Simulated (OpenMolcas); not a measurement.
# BrF (bromine fluoride), step by step

Aim: a single-point energy (HF/ANO-RCC-MB), then the energy (CASSCF(2,2)/ANO-RCC-VDZ), then a single-point energy (CASPT2(2,2)/ANO-RCC-VDZ) of BrF (bromine fluoride). 

The results are computed with OpenMolcas 26.06.

**What is known from experiment.**

All values here are compiled ones for gaseous BrF, better suited to checking a calculation broadly than to fine tests.

The bond length is given as 1.76 Å, mainly from molecular spectroscopy [4], and as 1.7556 Å [5]. The second is an older value, slightly below the usual equilibrium length of 1.76 Å, so its last two digits should carry little weight.

The bond dissociation energy is 59.4 kcal/mol at 298 K [9]. The same figure recurs elsewhere [10][11] and counts once; it is old, and some later compilations give more. A static calculation without spin-orbit coupling should come out roughly 4 kcal/mol higher, mostly because of the splitting in atomic bromine. Zero-point energy, about 1 kcal/mol, is nearly cancelled by the thermal correction to 298 K.

The formation enthalpy is −58.6 kJ/mol at 298.15 K [1], −12.1 ± 0.4 kcal/mol (about −51 kJ/mol) at 0 K [3], and −93.8 kJ/mol in another compilation [2]. The first two agree once the heat content of the elements, chiefly condensed bromine, is allowed for. Combined with the enthalpies of the gaseous atoms, −58.6 kJ/mol also reproduces the dissociation energy above, whereas −93.8 kJ/mol would require a bond stronger by some 35 kJ/mol and is doubtful.

The dipole moment is listed as 1.42 D [6] and 1.29 D [7]. The lower figure is an old microwave value, and later measurements support the higher.

The ⁷⁹Br quadrupole coupling is 1089.0 MHz in magnitude [8], an old value that tests the size of the computed field gradient but not its sign.

Sources

[1] a printed reference work, on standard electrode potentials and thermochemical data tables
[2] a printed reference work, on standard thermodynamic properties of inorganic substances
[3] a printed reference work, on enthalpies of formation of small gas molecules
[4] a printed reference work, on bond energies and bond lengths of simple molecules
[5] a printed reference work, on bond force constants and lengths of diatomic molecules
[6] a printed reference work, on molecular shape, bond polarity and dipole moments
[7] a printed reference work, on preparation and properties of halogen fluorides
[8] a printed reference work, on nuclear quadrupole coupling in diatomic halides
[9] a printed reference work, on bond dissociation energies of gaseous molecules
[10] a printed reference work, on lone pairs, electronegativity and diatomic bond energies
[11] a printed reference work, on thermodynamic properties of gaseous interhalogen compounds

The runs below aren't set against these values.

**1. The system as given**

The species is BrF (2 atoms), meant as a singlet with charge 0. SMILES: `FBr`. The coordinates come from a PBE0-D4/def2-TZVP relaxation.

Bond lengths: F1–Br2 1.754 Å.

**2. The energy at HF/ANO-RCC-MB (DKH2) (run 1)**

mol.xyz reads:

```xyz
2

F      0.000000     0.000000     0.023210
Br     0.000000     0.000000     1.776730
```

step1.inp reads:

```
>>> EXPORT MOLCAS_PRINT=2

&GATEWAY
  Coord=mol.xyz
  Basis=ANO-RCC-MB
  Group=NoSym

&SEWARD

&SCF
  PrOrbitals=1 1
```

The run is started by

```console
export MOLCAS_MEM=1860
pymolcas step1.inp > step1.log
```

Standard output:

```text
--- Start Module: gateway ---
[...]
--- Stop Module: gateway /rc=_RC_ALL_IS_WELL_ ---
--- Start Module: seward ---
[...]
      Basis functions           23
--- Stop Module: seward /rc=_RC_ALL_IS_WELL_ ---
[...]
--- Start Module: scf ---
[...]
       Convergence after   8 Iterations
[...]
::    Total SCF energy                              -2703.7368263285
[...]
      Total spin, S                                     0.0000000000
[...]
      Total electronic charge=   44.000000
      Total            charge=   -0.000000
[...]
      Dipole Moment (debye):
      Origin of the operator (angstrom)=    0.0000    0.0000    1.4365
                   X= -3.8326E-12               Y= -3.1831E-12               Z=  1.5597E+00           Total=  1.5597E+00
      Quadrupole Moment (debye*angstrom):
[...]
--- Stop Module: scf /rc=_RC_ALL_IS_WELL_ ---
[...]
```

Wall time 2.4 s (1 thread of Arm Neoverse V1, shared host); peak memory 0.38 GiB.

**3. A single-point energy at CASSCF(2,2)/ANO-RCC-VDZ (DKH2, RICD fitting) (run 2)**

mol.xyz is that of step 2.

step2.input reads:

```
* BrF CASSCF

&gateway
 coord = mol.xyz
 basis = ANO-RCC-MB
 group = NoSym

&seward

&rasscf
 fileorb = $CurrDir/step1.ScfOrb
 spin = 1
 nactel = 2 0 0
 inactive = 21
 ras2 = 2
 orblisting = Nothing
>>> COPY $Project.RunFile RUNFIL1
>>> COPY $Project.RasOrb INPORB

&gateway
 coord = mol.xyz
 basis = ANO-RCC-VDZ
 group = NoSym
 ricd

&seward
>>> COPY $Project.RunFile RUNFIL2

&expbas

&rasscf
 fileorb = $Project.ExpOrb
 spin = 1
 nactel = 2 0 0
 inactive = 21
 ras2 = 2
 orblisting = Nothing
```

The run is started by

```console
export MOLCAS_MEM=1860
pymolcas step2.input > step2.log
```

Standard output:

```text
--- Start Module: gateway ---
[...]
      Basis functions           23
[...]
      Number of active orbitals                  2
[...]
      Spin quantum number                      0.0
[...]
      Active orbitals                            2
[...]
      Number of CSFs                             3
[...]
      Number of root(s) required                 1
[...]
      Convergence after  8 iterations
[...]
      printout of CI-coefficients larger than  0.05 for root  1
      energy=   -2703.738113
      conf/sym  11     Coeff  Weight
             1  20   0.99827 0.99654
             3  02  -0.05883 0.00346
      Natural orbitals and occupation numbers for root  1
      sym 1:   1.993078   0.006922
      ************************************************************************************************************************
      *                                                    Final results                                                     *
[...]
::    RASSCF root number  1 Total energy:  -2703.73811254
[...]
      Basis functions           31
[...]
      Convergence after 45 iterations
[...]
      Natural orbitals and occupation numbers for root  1
      sym 1:   1.920989   0.079011
      ************************************************************************************************************************
      *                                                    Final results                                                     *
[...]
::    RASSCF root number  1 Total energy:  -2703.80800055
[...]
      Total electronic charge=   44.000000
      Total            charge=   -0.000000
[...]
      Dipole Moment (debye):
      Origin of the operator (angstrom)=    0.0000    0.0000    1.4365
                   X= -7.8158E-06               Y= -4.4612E-07               Z=  1.6713E+00           Total=  1.6713E+00
      Quadrupole Moment (debye*angstrom):
[...]
```

It took 7.5 s on 1 thread of Arm Neoverse V1, shared host; peak memory 0.38 GiB.

**4. A single-point energy at CASPT2(2,2)/ANO-RCC-VDZ (DKH2, RICD fitting, ipea shift 0.25 Eh, pt2 variant SS) (run 3)**

mol.xyz is that of step 3.

step3.inp reads:

```
&GATEWAY
  COORD
  mol.xyz
  BASIS
  ANO-RCC-VDZ
  GROUP
  NoSym
  RICD

&SEWARD

&RASSCF
  FILEORB
  $CurrDir/step2.RasOrb
  SPIN
  1
  NACTEL
  2 0 0
  INACTIVE
  21
  RAS2
  2
  ORBLISTING
  Nothing

&CASPT2
  IMAGINARY
  0.2
```

The run is started by

```console
export MOLCAS_MEM=1860
pymolcas step3.inp > step3.log
```

Standard output:

```text
--- Start Module: gateway ---
[...]
--- Stop Module: gateway /rc=_RC_ALL_IS_WELL_ ---
[...]
      Basis functions           31
[...]
--- Start Module: rasscf ---
[...]
      Number of active orbitals                  2
[...]
      Spin quantum number                      0.0
[...]
      Active orbitals                            2
[...]
      Number of CSFs                             3
[...]
      Number of root(s) required                 1
[...]
      Convergence after  4 iterations
[...]
      printout of CI-coefficients larger than  0.05 for root  1
      energy=   -2703.808001
      conf/sym  11     Coeff  Weight
             1  20   0.98005 0.96049
             3  02  -0.19876 0.03951
      Natural orbitals and occupation numbers for root  1
      sym 1:   1.920989   0.079011
      ************************************************************************************************************************
      *                                                    Final results                                                     *
[...]
::    RASSCF root number  1 Total energy:  -2703.80800055
[...]
      Total electronic charge=   44.000000
      Total            charge=   -0.000000
[...]
      Dipole Moment (debye):
      Origin of the operator (angstrom)=    0.0000    0.0000    1.4365
                   X= -1.1098E-06               Y= -6.0533E-08               Z=  1.6713E+00           Total=  1.6713E+00
      Quadrupole Moment (debye*angstrom):
[...]
--- Stop Module: rasscf /rc=_RC_ALL_IS_WELL_ ---
--- Start Module: caspt2 ---
[...]
      E2 (Variational):          -0.1165089398
      Total energy:           -2703.9245094907
[...]
      Reference weight:           0.96120
[...]
::    CASPT2 Root  1     Total energy:  -2703.92450949
[...]
--- Stop Module: caspt2 /rc=_RC_ALL_IS_WELL_ ---
[...]
```

Wall time 4.5 s (1 thread of Arm Neoverse V1, shared host); peak memory 0.24 GiB.

**5. Outcome**

| quantity | value |
| --- | --- |
| run 1, HF/ANO-RCC-MB: total energy | -2703.73683 Eh |
| run 1, HF/ANO-RCC-MB: dipole moment | 1.56 D |
| run 1, HF/ANO-RCC-MB: HOMO energy | -12.86 eV |
| run 1, HF/ANO-RCC-MB: LUMO energy | 1.56 eV |
| run 1, HF/ANO-RCC-MB: HOMO–LUMO gap | 14.42 eV |
| run 2, CASSCF(2,2)/ANO-RCC-VDZ: total energy | -2703.80800 Eh |
| run 2, CASSCF(2,2)/ANO-RCC-VDZ: dipole moment (CASSCF density) | 1.67 D |
| run 3, CASPT2(2,2)/ANO-RCC-VDZ: total energy | -2703.92451 Eh |
| run 3, CASPT2(2,2)/ANO-RCC-VDZ: dipole moment (CASSCF density) | 1.67 D |
